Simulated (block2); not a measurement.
# DMRG/STO-3G run of NaBr (SMILES [Na][Br])

What is the vertical ionisation energy of NaBr at DMRG/STO-3G? 

Program for the calculation: block2 0.5.4.

2 further runs of the same task are left out: 2 set aside as unsound or not needed. Runs told in other sessions of the task aren't counted.

**What is known from experiment.**

The values below are compiled figures from reference works for the free diatomic molecule, not for the rock-salt crystal. They serve as a general guide rather than as fine tests of a calculation.

The equilibrium bond length is $250.2\ \mathrm{pm}$ for $\mathrm{Na^{79}Br}$ [3]; a rounded value of $2.50\ \text{Å}$ is also given [2].

The electric dipole moment is listed as $9.09\ \mathrm{D}$ [2], as $9.12\ \mathrm{D}$ [4] and, for $\mathrm{Na^{79}Br}$, as $30.44 \times 10^{-30}\ \mathrm{C\,m}$ [3]. All three correspond to about $9.1\ \mathrm{D}$.

For the stretching vibration, the harmonic frequency is given as $302\ \mathrm{cm^{-1}}$ [6]. The value of $298.5\ \mathrm{cm^{-1}}$ for $\mathrm{Na^{79}Br}$ [3] is listed as a fundamental but is most likely a harmonic frequency too. Anharmonicity places the true fundamental roughly 2 to 3 $\mathrm{cm^{-1}}$ below the harmonic frequency, so both values are best compared with a calculated harmonic frequency.

The dissociation energy $D_e$ of $\mathrm{Na^{79}Br}$ to neutral atoms is $360\ \mathrm{kJ\,mol^{-1}}$ [3]. An experimental bond energy of $88.5\ \mathrm{kcal\,mol^{-1}}$ [5] is higher by about $10\ \mathrm{kJ\,mol^{-1}}$. Two corrections matter in a comparison with theory. Zero-point motion makes the energy measured from the lowest vibrational level about $2\ \mathrm{kJ\,mol^{-1}}$ smaller than $D_e$. Spin-orbit splitting in the free bromine atom lowers the dissociation limit, so that a calculation without it overestimates the dissociation energy by about $15\ \mathrm{kJ\,mol^{-1}}$.

The electron affinity of the molecule is $0.788 \pm 0.01\ \mathrm{eV}$ [1]. The nuclear quadrupole coupling constant of $^{79}\mathrm{Br}$ has a magnitude of about $58\ \mathrm{MHz}$ [7], a rounded older value.

Sources

[1] a printed reference work, on electron affinities of molecules and radicals
[2] a printed reference work, on thermodynamic properties and molecular dipole moments tables
[3] a printed reference work, on ionic bonding in gas-phase alkali halide molecules
[4] a printed reference work, on molecular shape, bond polarity and dipole moments
[5] a printed reference work, on polar covalence and bond energies of gaseous halides
[6] a printed reference work, on vibrational frequencies versus valence and coordination number
[7] a printed reference work, on nuclear quadrupole coupling in diatomic halides

The runs below aren't set against these values.

## Step 1: The molecule

NaBr: 2 atoms, total charge 0, spin state singlet. As SMILES, `[Na][Br]`. Geometry: relaxed at PBE0-D4/def2-TZVP.

Bond lengths: Na1–Br2 2.507 Å.

## Step 2: A single-point energy at DMRG/STO-3G

Contents of prepare.py:

```python
from pyscf import ao2mo, cc, dft, gto, mcscf, mp, scf
from pyscf.tools import fcidump

geom = """
Na
Br 1 2.507117
"""
mol = gto.M(
    atom=geom,
    basis="sto-3g",
    spin=0,
    verbose=3,
    max_memory=2000,
)
print("basis functions               : %d" % (mol.nao))
mf = scf.RHF(mol)
mf.conv_tol = 1e-10
mf.max_cycle = 200
mf.kernel()
if not mf.converged:
    mf = mf.newton().run(mf.mo_coeff, mf.mo_occ)
print(f"E(HF)                         : {mf.e_tot:.10f}")
# single-reference ladder for comparison
ref = mf
pt = mp.MP2(ref, frozen=10).run()
mycc = cc.CCSD(ref, frozen=10)
mycc.max_cycle = 150
mycc.kernel()
print(f"E(MP2)                        : {pt.e_tot:.10f}")
if mycc.converged:
    print(f"CCSD total energy             : {mycc.e_tot:.10f}")
    print("E(CCSD(T))                    : %.10f" % (mycc.e_tot + mycc.ccsd_t()))
    print(f"T1                            : {mycc.get_t1_diagnostic():.4f}")
# a few density functionals on the same geometry and basis
ks = dft.RKS(mol, xc="camb3lyp").set(conv_tol=1e-9, verbose=3).run()
if ks.converged:
    print(f"E(CAM-B3LYP)                  : {ks.e_tot:.8f}")
ks = dft.RKS(mol, xc="r2scan").set(conv_tol=1e-9, verbose=3).run()
if ks.converged:
    print("E(r2SCAN)                     : %.8f" % (ks.e_tot))
ks = dft.RKS(mol, xc="bhandhlyp").set(conv_tol=1e-9, verbose=3).run()
if ks.converged:
    print("E(BHLYP)                      : %.8f" % (ks.e_tot))
ks = dft.RKS(mol, xc="hse06").set(conv_tol=1e-9, verbose=3).run()
if ks.converged:
    print("E(HSE06)                      : %.8f" % (ks.e_tot))
ks = dft.RKS(mol, xc="lda,vwn5").set(conv_tol=1e-9, verbose=3).run()
if ks.converged:
    print("E(SVWN5)                      : %.8f" % (ks.e_tot))
# CCSD natural orbitals
occ_no, mo = mcscf.addons.make_natural_orbitals(cc.CCSD(mf, frozen=10).run())
mf.mo_coeff = mo
# FCIDUMP for the DMRG program
cas = mcscf.CASCI(mf, 17, 26)
h1, ecore = cas.get_h1eff()
fcidump.from_integrals("FCIDUMP", h1, cas.get_h2eff(), 17, 26, nuc=ecore, ms=0)
```

Contents of dmrg.conf:

```
sym c1
orbitals FCIDUMP
nelec 26
spin 0
irrep 1
occ 2 2 2 2 2 2 2 2 2 2 2 2 2 0 0 0 0
cbias 0.3
schedule
0 75 1E-07 1E-04
4 112 1E-07 1E-04
7 150 1E-07 1E-05
11 150 1E-08 0.0
end
maxiter 17
sweep_tol 1E-06
gaopt default
mem 1g
num_thrds 1
prefix ./tmp
outputlevel 1
onepdm
```

On the command line:

```sh
$ python prepare.py && block2main dmrg.conf
```

What it wrote:

```text
$ python prepare.py
basis functions               : 27
converged SCF energy = -2704.57972095351
E(HF)                         : -2704.5797209535
E(RMP2) = -2704.62187199599  E_corr = -0.0421510424787752
E(SCS-RMP2) = -2704.62038129481  E_corr = -0.0406603412957183
E(CCSD) = -2704.623253938413  E_corr = -0.04353298490116701
E(MP2)                        : -2704.6218719960
CCSD total energy             : -2704.6232539384
CCSD(T) correction = -0.00186014938604524
E(CCSD(T))                    : -2704.6251140878
T1                            : 0.0046
converged SCF energy = -2706.35464708581
E(CAM-B3LYP)                  : -2706.35464709
converged SCF energy = -2706.36966900198
E(r2SCAN)                     : -2706.36966900
converged SCF energy = -2706.42560981338
E(BHLYP)                      : -2706.42560981
converged SCF energy = -2705.99696856617
E(HSE06)                      : -2705.99696857
converged SCF energy = -2701.67756392962
E(SVWN5)                      : -2701.67756393
E(CCSD) = -2704.623253938413  E_corr = -0.04353298490116701

$ block2main dmrg.conf

********************************** INPUT START **********************************
sym                                                             c1
orbitals                                                   FCIDUMP
nelec                                                           26
spin                                                             0
irrep                                                            1
occ                              2 2 2 2 2 2 2 2 2 2 2 2 2 0 0 0 0
cbias                                                          0.3
maxiter                                                         17
sweep_tol                                                    1E-06
gaopt                                                      default
mem                                                             1g
num_thrds                                                        1
prefix                                                       ./tmp
outputlevel                                                      1
onepdm
schedule                  Sweep   0-   3 : Mmps =    75 Noise =    0.0001 DavTol =     1e-07
                          Sweep   4-   6 : Mmps =   112 Noise =    0.0001 DavTol =     1e-07
                          Sweep   7-  10 : Mmps =   150 Noise =     1e-05 DavTol =     1e-07
                          Sweep  11-  16 : Mmps =   150 Noise =         0 DavTol =     1e-08
********************************** INPUT END   **********************************

SPIN ADAPTED - REAL DOMAIN - DOUBLE PREC
qc mpo type =  QCTypes.Conventional
 UseMainStack = 0 MinDiskUsage = 1 MinMemUsage = 0 IBuf = 0 OBuf = 0
 FPCompression: prec = 1.00e-16 chunk = 1024
 IMain = 0 B / 66.8 MB DMain = 0 B / 343 MB ISeco = 0 B / 28.6 MB DSeco = 0 B / 515 MB
 OpenMP = 1 TBB = 0 BLIS = 0 MKL = NONE  SeqType = Tasked AlignType = None MKLIntLen = 4
 THREADING = 2 layers : Global | Operator BatchedGEMM
 NUMBER : Global = 1 Operator = 1 Quanta = 0 MKL = 1
 COMPLEX = 1 SINGLE-PREC = 1 KSYMM = 0
using gaopt reorder =  [14 16 15 10 11  8  9 12 13  5  7  6  0  4  3  2  1]
read integral finished 3.1885509860003367
integral sym error =            0
MinMPOMemUsage =  False
MPS =  CCRRRRRRRRRRRRRRR 0 2 < N=26 S=0 PG=0 >
GS INIT MPS BOND DIMS =       1     3    10    35    80    80    86    84    83    83    81    83    76    80    35    10     3     1
pre-mpo memory usage =  156 MB
build mpo start ...
build mpo finished ... Tread = 0.000 Twrite = 0.000 T = 0.032
simpl mpo start ...
simpl mpo finished ... Tread = 0.000 Twrite = 0.000 T = 0.111
GS MPO BOND DIMS =      22    29    40    55    74    97   124   155   155   124    97    74    55    40    29    22     1
build 1pdm mpo 3.373454104992561
build identity mpo 3.3752525409217924
memory usage =  190 MB
para mpo finished 3.3760226719314232
env init finished 3.7465031719766557

Sweep =    0 | Direction =  forward | Bond dimension =   75 | Noise =  1.00e-04 | Dav threshold =  1.00e-07
Time elapsed =      1.338 | E =   -2704.6224057743 | DW = 3.03307e-08

Sweep =    1 | Direction = backward | Bond dimension =   75 | Noise =  1.00e-04 | Dav threshold =  1.00e-07
Time elapsed =      2.652 | E =   -2704.6249595124 | DE = -2.55e-03 | DW = 3.89053e-07

Sweep =    2 | Direction =  forward | Bond dimension =   75 | Noise =  1.00e-04 | Dav threshold =  1.00e-07
Time elapsed =      3.461 | E =   -2704.6249609389 | DE = -1.43e-06 | DW = 7.67758e-07

Sweep =    3 | Direction = backward | Bond dimension =   75 | Noise =  1.00e-04 | Dav threshold =  1.00e-07
Time elapsed =      4.283 | E =   -2704.6249658531 | DE = -4.91e-06 | DW = 3.92952e-07

Sweep =    4 | Direction =  forward | Bond dimension =  112 | Noise =  1.00e-04 | Dav threshold =  1.00e-07
Time elapsed =      5.572 | E =   -2704.6249681483 | DE = -2.30e-06 | DW = 1.86189e-07

Sweep =    5 | Direction = backward | Bond dimension =  112 | Noise =  1.00e-04 | Dav threshold =  1.00e-07
Time elapsed =      7.127 | E =   -2704.6249687018 | DE = -5.54e-07 | DW = 1.21039e-07

Sweep =    6 | Direction =  forward | Bond dimension =  112 | Noise =  1.00e-04 | Dav threshold =  1.00e-07
Time elapsed =      8.576 | E =   -2704.6249687713 | DE = -6.95e-08 | DW = 2.13065e-07

Sweep =    7 | Direction = backward | Bond dimension =  150 | Noise =  1.00e-05 | Dav threshold =  1.00e-07
Time elapsed =     10.566 | E =   -2704.6249690370 | DE = -2.66e-07 | DW = 5.24498e-09

Sweep =    8 | Direction =  forward | Bond dimension =  150 | Noise =  1.00e-05 | Dav threshold =  1.00e-07
Time elapsed =     12.987 | E =   -2704.6249691139 | DE = -7.69e-08 | DW = 2.23453e-08

Sweep =    9 | Direction = backward | Bond dimension =  150 | Noise =  1.00e-05 | Dav threshold =  1.00e-07
Time elapsed =     15.473 | E =   -2704.6249691971 | DE = -8.32e-08 | DW = 7.70103e-09

Sweep =   10 | Direction =  forward | Bond dimension =  150 | Noise =  1.00e-05 | Dav threshold =  1.00e-07
Time elapsed =     17.766 | E =   -2704.6249692011 | DE = -4.07e-09 | DW = 2.27025e-08

Sweep =   11 | Direction = backward | Bond dimension =  150 | Noise =  0.00e+00 | Dav threshold =  1.00e-08
Time elapsed =     19.609 | E =   -2704.6249692126 | DE = -1.15e-08 | DW = 4.39125e-09

Final canonical form =  CRRRRRRRRRRRRRRRR 0
DMRG Energy = -2704.624969212624819
npdm string = ['(C+D)0']

Build NPDM MPO | Nsites =    17 | Nmaxops =  2 | SymbolFree = T | Cutoff = 0.00e+00
 Site =     0 /    17 .. L =        4 R =        1 M =            0 Tmid = 0.000 T = 0.000
 Site =     1 /    17 .. L =        4 R =       33 M =           33 Tmid = 0.000 T = 0.000
 Site =     2 /    17 .. L =        4 R =       31 M =           31 Tmid = 0.000 T = 0.000
 Site =     3 /    17 .. L =        4 R =       29 M =           29 Tmid = 0.000 T = 0.000
 Site =     4 /    17 .. L =        4 R =       27 M =           27 Tmid = 0.000 T = 0.000
 Site =     5 /    17 .. L =        4 R =       25 M =           25 Tmid = 0.000 T = 0.000
 Site =     6 /    17 .. L =        4 R =       23 M =           23 Tmid = 0.000 T = 0.000
 Site =     7 /    17 .. L =        4 R =       21 M =           21 Tmid = 0.000 T = 0.000
 Site =     8 /    17 .. L =        4 R =       19 M =           19 Tmid = 0.000 T = 0.000
 Site =     9 /    17 .. L =        4 R =       17 M =           17 Tmid = 0.000 T = 0.000
 Site =    10 /    17 .. L =        4 R =       15 M =           15 Tmid = 0.000 T = 0.000
 Site =    11 /    17 .. L =        4 R =       13 M =           13 Tmid = 0.000 T = 0.000
 Site =    12 /    17 .. L =        4 R =       11 M =           11 Tmid = 0.000 T = 0.000
 Site =    13 /    17 .. L =        4 R =        9 M =            9 Tmid = 0.000 T = 0.000
 Site =    14 /    17 .. L =        4 R =        7 M =            7 Tmid = 0.000 T = 0.000
 Site =    15 /    17 .. L =        4 R =        5 M =            5 Tmid = 0.000 T = 0.000
 Site =    16 /    17 .. L =        1 R =        4 M =            4 Tmid = 0.000 T = 0.000
Ttotal =      0.001

Expectation | Direction =  forward | BRA bond dimension =  150 | KET bond dimension =  150
Time elapsed =      0.117
NPDM Sorting | Nsites =    17 | Nmaxops =  2 | DotSite = 2 | SymbolFree = T | Compressed = T | LowMem = F | Mem = 2.26 KB
Ttotal =      0.000

DMRG OCC =   2.000 2.000 2.000 2.000 2.000 2.000 2.000 2.000 1.998 1.996 1.994 1.994 1.994 0.008 0.006 0.006 0.005
```

Run time: 30 s. Hardware: 1 thread of Arm Neoverse V1, shared host; peak memory 0.26 GiB.

(Continued in part 2 of 2.)
